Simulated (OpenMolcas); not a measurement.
# A workflow on B2 (SMILES B#B), part 3 of 4

OpenMolcas 26.06.

## Step 6: A single-point energy at SC-NEVPT2(8,8)/pcseg-0 (run 5)

File geom.xyz:

```xyz
2

B      0.000000     0.000000    -1.405080
B      0.000000     0.000000     1.405120
```

File step5.inp:

```
&GATEWAY
BasLib
$CurrDir
Coord
geom.xyz
Basis
pcseg-0
Group
NoSym
&SEWARD
&RASSCF
FileOrb
$CurrDir/step2.RasOrb
Spin
3
Nactel
8 0 0
Inactive
1
Ras2
8
OrbListing
Nothing
&CASPT2
SC-NEVPT2
Frozen
2
```

Launch:

```sh
$ export MOLCAS_MEM=1860
$ pymolcas step5.inp > step5.log
```

Standard output:

```text
--- Start Module: gateway ---

                                              &GATEWAY

                       available to each process: 1.9 GB of memory, 1 thread

 Basis Set     1 Label: B.PCSEG-0
 Basis set is read from library:.
 basistype.tbl is not found

++    Symmetry information:
      ---------------------

                    Character Table for C1

                             E
                    a        1  x, y, xy, Rz, z, xz, Ry, yz, Rx, I
--

++    Basis set information:
      ----------------------

      Basis set label: B.PCSEG-0.........

      Electronic valence basis set:
      ------------------
      Associated Effective Charge   5.000000 au
      Associated Actual Charge      5.000000 au
      Nuclear Model: Point charge

      Shell  nPrim  nBasis  Cartesian Spherical Contaminant
         s       6       3        X
         p       3       2        X
--

++    Molecular structure info:
      -------------------------

                    ************************************************
                    **** Cartesian Coordinates / bohr, angstrom ****
                    ************************************************

     Center  Label                x              y              z                     x              y              z
        1      B1               0.000000       0.000000      -2.655216              0.000000       0.000000      -1.405080
        2      B2               0.000000       0.000000       2.655292              0.000000       0.000000       1.405120
--

            Nuclear Potential Energy              4.70764724 au

--- Stop Module: gateway /rc=_RC_ALL_IS_WELL_ ---

--- Start Module: seward ---

                                              &SEWARD

                       available to each process: 1.9 GB of memory, 1 thread

               SEWARD will generate:
                  Multipole Moment integrals up to order  2
                  Kinetic Energy integrals
                  Nuclear Attraction integrals (point charge)
                  One-Electron Hamiltonian integrals
                  Velocity integrals
                  Orbital angular momentum around (  0.0000   0.0000   0.0000 )
                  Velocity quadrupole around (  0.0000   0.0000   0.0000 )
                  Two-Electron Repulsion integrals

                   Integrals are discarded if absolute value <: 1.00E-14
                   Integral cutoff threshold is set to       <: 1.00E-16

            Nuclear Potential Energy              4.70764724 au

      Basis set specifications :
      Symmetry species         a
      Basis functions           18

--- Stop Module: seward /rc=_RC_ALL_IS_WELL_ ---

--- Start Module: rasscf ---

                                              &RASSCF

                       available to each process: 1.9 GB of memory, 1 thread

      Header of the ONEINT file:
      --------------------------

      OrdInt status: non-squared

      Cartesian coordinates in angstrom:
      -----------------------------------------------------
      No.  Label        X            Y            Z
      -----------------------------------------------------
       1   B1         0.00000000   0.00000000  -1.40508000
       2   B2         0.00000000   0.00000000   1.40512000
      -----------------------------------------------------
      Nuclear repulsion energy =    4.70764724

++    Wave function specifications:
      -----------------------------

      Number of closed shell electrons           2
      Number of electrons in active shells       8
      Max number of holes in RAS1 space          0
      Max nr of electrons in RAS3 space          0
      Number of inactive orbitals                1
      Number of active orbitals                  8
      Number of secondary orbitals               9
      Spin quantum number                      1.0
      State symmetry                             1
--

++    Orbital specifications:
      -----------------------

      Symmetry species                           1
                                                 a
      Frozen orbitals                            0
      Inactive orbitals                          1
      Active orbitals                            8
      RAS1 orbitals                              0
      RAS2 orbitals                              8
      RAS3 orbitals                              0
      Secondary orbitals                         9
      Deleted orbitals                           0
      Number of basis functions                 18
--

++    CI expansion specifications:
      ----------------------------

      Number of CSFs                          2352
      Number of determinants                  3136
      Number of root(s) required                 1
      Root chosen for geometry opt.              1
      CI root used                               1

      highest root included in the CI            1
      max. size of the explicit Hamiltonian    200
--

++    Optimization specifications:
      ----------------------------

      RASSCF algorithm: Conventional
      Maximum number of macro iterations       200
      Maximum number of SX iterations          100
      Threshold for RASSCF energy            1.000E-08
      Threshold for max MO rotation          1.000E-01
      Threshold for max BLB element          1.000E-04
      Level shift parameter                  5.000E-01
      Make Quasi-Newton update
--

      The MO-coefficients are taken from the file:
      step2.RasOrb
      Title: RASSCF average (pseudo-natural) orbitals

      Total molecular charge    0.00

      ************************************************************************************************************************
      *                                            Wave function control section                                             *
      ************************************************************************************************************************

                                         RASSCF iterations: Energy and convergence statistics
                                         ----------------------------------------------------

          iter iter root      energy       change     param      element    value   shift minimum  type update hh:mm:ss
 Nr of preliminary CI iterations:   5
        1   1    5    1   -48.97026878    0.00E+00  -8.48E-02    7  13 1  6.01E-02*  0.33   0.00    SX    NO    0:00:00
        2   3    5    1   -48.97870002   -8.43E-03* -2.99E-02    7  13 1  2.27E-02*  0.31   0.00    SX    NO    0:00:00
        3   1    5    1   -48.97987278   -1.17E-03* -1.01E-02    7  13 1  7.69E-03*  0.31   0.00    SX    NO    0:00:00
        4   4    5    1   -48.98011652   -2.44E-04*  5.54E-03    7  13 1  4.30E-03*  0.31   0.00    SX    NO    0:00:00
        5   3    4    1   -48.98017083   -5.43E-05* -4.30E-03    7  13 1  1.74E-03*  0.31   1.79    LS   YES    0:00:00
        6   4    4    1   -48.98018418   -1.33E-05*  1.79E-03    4  12 1  6.07E-04*  0.31   1.03    QN   YES    0:00:00
        7   1    4    1   -48.98018510   -9.22E-07*  9.27E-04    4  12 1  1.73E-04*  0.31   1.52    LS   YES    0:00:00
        8   4    4    1   -48.98018528   -1.77E-07*  6.86E-04    3  17 1 -9.66E-05   0.31   1.08    QN   YES    0:00:00
        9   3    3    1   -48.98018534   -6.17E-08*  4.42E-04    3  11 1 -5.07E-05   0.31   1.64    LS   YES    0:00:00
       10   1    3    1   -48.98018535   -1.02E-08* -1.28E-04    3  11 1 -5.34E-05   0.31   0.92    QN   YES    0:00:00
       11   3    3    1   -48.98018536   -1.14E-08* -7.57E-04    5  10 1  1.27E-05   0.31   1.29    QN   YES    0:00:00
       12   4    5    1   -48.98018539   -3.18E-08* -2.48E-02    3  11 1  7.48E-05   0.31   2.50    QN   YES    0:00:00
       13   7    5    1   -48.98018189    3.50E-06*  1.30E-02    3  11 1  3.15E-03*  0.31   0.12    SX   YES    0:00:00
       14   6    5    1   -48.98023884   -5.69E-05*  4.16E-01*   3  11 1  1.76E-03*  0.31   2.50    QN   YES    0:00:00
       15   9    7    1   -48.97808594    2.15E-03*  1.21E-01*   3  11 1 -4.23E-02*  0.33   0.45    LS   YES    0:00:00
       16   5    7    1   -48.98035449   -2.27E-03* -6.23E-02    3  11 1 -3.03E-02*  0.32   1.79    SX   YES    0:00:00
       17   5    7    1   -48.98418160   -3.83E-03* -4.39E-02    3  11 1 -1.30E-02*  0.32   1.80    LS   YES    0:00:00
       18   4    7    1   -48.98513078   -9.49E-04*  8.24E-02    1  17 1 -5.48E-03*  0.33   1.14    QN   YES    0:00:00
       19   5    7    1   -48.98578631   -6.56E-04* -5.10E-02    1  17 1 -3.81E-03*  0.34   1.42    QN   YES    0:00:00
       20   4    7    1   -48.98594791   -1.62E-04* -2.11E-02    4  17 1 -1.76E-03*  0.34   1.27    QN   YES    0:00:00
       21   3    7    1   -48.98597531   -2.74E-05* -8.79E-03    4  17 1 -6.96E-04*  0.34   1.43    LS   YES    0:00:00
       22   3    6    1   -48.98597802   -2.71E-06*  1.43E-02    1  17 1  8.16E-04*  0.34   1.03    QN   YES    0:00:00
       23   5    6    1   -48.98598100   -2.99E-06*  7.59E-03    1  10 1 -2.48E-04*  0.34   1.54    LS   YES    0:00:00
       24   4    6    1   -48.98598145   -4.44E-07* -1.60E-02    3  17 1 -1.99E-04*  0.34   1.06    QN   YES    0:00:00
       25   3    6    1   -48.98598171   -2.57E-07* -2.29E-02    4  10 1 -8.31E-05   0.34   2.50    LS   YES    0:00:00
       26   3    6    1   -48.98598187   -1.68E-07*  2.95E-02    3  17 1  1.20E-04*  0.34   1.21    QN   YES    0:00:00
       27   3    6    1   -48.98598207   -1.98E-07*  2.76E-01*   3  17 1  1.43E-04*  0.34   2.50    QN   YES    0:00:00
       28   5    6    1   -48.98598344   -1.36E-06* -1.24E-01*   4  10 1  4.26E-04*  0.34   1.13    QN   YES    0:00:00
       29   3    6    1   -48.98598394   -5.05E-07*  9.03E-02    4  10 1  4.84E-04*  0.34   1.60    QN   YES    0:00:00
       30   3    6    1   -48.98598477   -8.31E-07*  6.50E-02    4  10 1  3.34E-04*  0.34   1.83    LS   YES    0:00:00
       31   3    6    1   -48.98598499   -2.15E-07* -2.97E-02    1  10 1 -2.42E-04*  0.34   1.16    QN   YES    0:00:00
       32   3    6    1   -48.98598518   -1.88E-07* -2.24E-03    3  17 1 -9.76E-05   0.34   1.34    QN   YES    0:00:00
       33   1    5    1   -48.98598520   -2.12E-08* -1.63E-03    3  17 1 -1.48E-05   0.34   1.03    QN   YES    0:00:00
       34   1    4    1   -48.98598520   -7.48E-10  -1.35E-03    4  12 1  5.71E-06   0.34   1.31    QN   YES    0:00:00
      Convergence after 34 iterations
       35   1    4    1   -48.98598520   -9.50E-11  -1.35E-03    3  17 1  2.49E-06   0.34   1.31    QN   YES    0:00:00

      ************************************************************************************************************************
                                                      Wave function printout:
                       occupation of active orbitals, and spin coupling of open shells (u,d: Spin up or down)
      ************************************************************************************************************************

      Note: transformation to natural orbitals
      has been made, which may change the order of the CSFs.

      printout of CI-coefficients larger than  0.05 for root  1
      energy=     -48.985985
      conf/sym  11111111     Coeff  Weight
            17  2220uu00  -0.82018 0.67269
            22  222000uu   0.48281 0.23310
            41  2202uu00   0.12485 0.01559
            46  220200uu  -0.07643 0.00584
           655  2200uu20   0.07585 0.00575
           665  2200uu02   0.07585 0.00575
           668  2ud02uu0   0.06520 0.00425
           672  2ud0u20u   0.06520 0.00425
           698  20202uu0  -0.05691 0.00324
           700  2020uu20   0.05807 0.00337
           702  2020u20u  -0.05691 0.00324
           710  2020uu02   0.05808 0.00337

      Natural orbitals and occupation numbers for root  1
      sym 1:   1.999997   1.933580   1.888626   0.065423   0.760446   0.760445   0.295740   0.295743

      ************************************************************************************************************************
      *                                                    Final results                                                     *
      ************************************************************************************************************************

++    Final optimization conditions:
      ------------------------------

      Average CI energy                             -48.98598520
      RASSCF energy for state  1                    -48.98598520
      Super-CI energy                                -0.00000000
      RASSCF energy change                            0.00000000
      Max change in MO coefficients               1.336E-03
      Max non-diagonal density matrix element    -1.347E-03
      Maximum BLB matrix element                  2.488E-06
      (orbital pair   3,  17 in symmetry   1)
      Norm of electronic gradient            4.121E-06
--

      Final state energy(ies):
      ------------------------

::    RASSCF root number  1 Total energy:    -48.98598520
      Von Neumann Entropy (Root   1) =  2.16299

      Mulliken population analysis for root number:  1
      -----------------------------------------------

++    Molecular charges:
      ------------------

      Mulliken charges per centre
      ---------------------------

                B1      B2
      Total    5.0078  4.9922

      N-E     -0.0078  0.0078

      Total electronic charge=   10.000000

      Total            charge=   -0.000000
--

      Expectation values of various properties for root number:  1
      -----------------------------------------------------------

++    Molecular properties:
      ---------------------

      Charge (e):
                      =   -0.0000
      Dipole Moment (debye):
      Origin of the operator (angstrom)=    0.0000    0.0000    0.0000
                   X= -4.8917E-09               Y= -2.7255E-08               Z=  3.1039E-02           Total=  3.1039E-02
      Quadrupole Moment (debye*angstrom):
      Origin of the operator (angstrom)=    0.0000    0.0000    0.0000
                  XX= -1.5414E+01              XY=  2.4342E-06              XZ= -2.5840E-08              YY= -1.5414E+01
                  YZ= -1.3841E-07              ZZ= -1.1353E+01
      In traceless form (debye*angstrom)
                  XX= -2.0307E+00              XY=  3.6513E-06              XZ= -3.8761E-08              YY= -2.0307E+00
                  YZ= -2.0762E-07              ZZ=  4.0614E+00
--

      Mulliken spin population analysis for root number:  1
      ---------------------------------------------------

++    Molecular charges:
      ------------------

      Mulliken spin population per centre
      ---------------------------

                B1      B2
      Total    1.0369  0.9631

      Total electronic spin=    2.000000
--

      Average orbitals are written to the RASORB file
      Natural orbitals for root   1 are written to the RASORB.1 file
      Spin density orbitals for root   1 are written to the SPDORB.1 file

--- Stop Module: rasscf /rc=_RC_ALL_IS_WELL_ ---
--- Module rasscf spent 1 second ---

--- Start Module: caspt2 ---

                                              &CASPT2

                       available to each process: 1.9 GB of memory, 1 thread

 ###############################################################################
 ###############################################################################
 ###    WARNING: User changed nr of frozen orbitals.                         ###
 ###############################################################################
 ###    ERROR: Too many frozen orbitals!                                     ###
 ###############################################################################
--- Stop Module: caspt2 /rc=_RC_INPUT_ERROR_ ---

.####################.
.# User input error #.
.####################.

    Timing: Wall=2.37 User=2.02 System=0.35
```

Run time: 2.5 s. Hardware: 1 thread of Arm Neoverse V2, shared host; peak memory 0.37 GiB.

The job stopped with an error part of the way.

(Continued in part 4 of 4.)
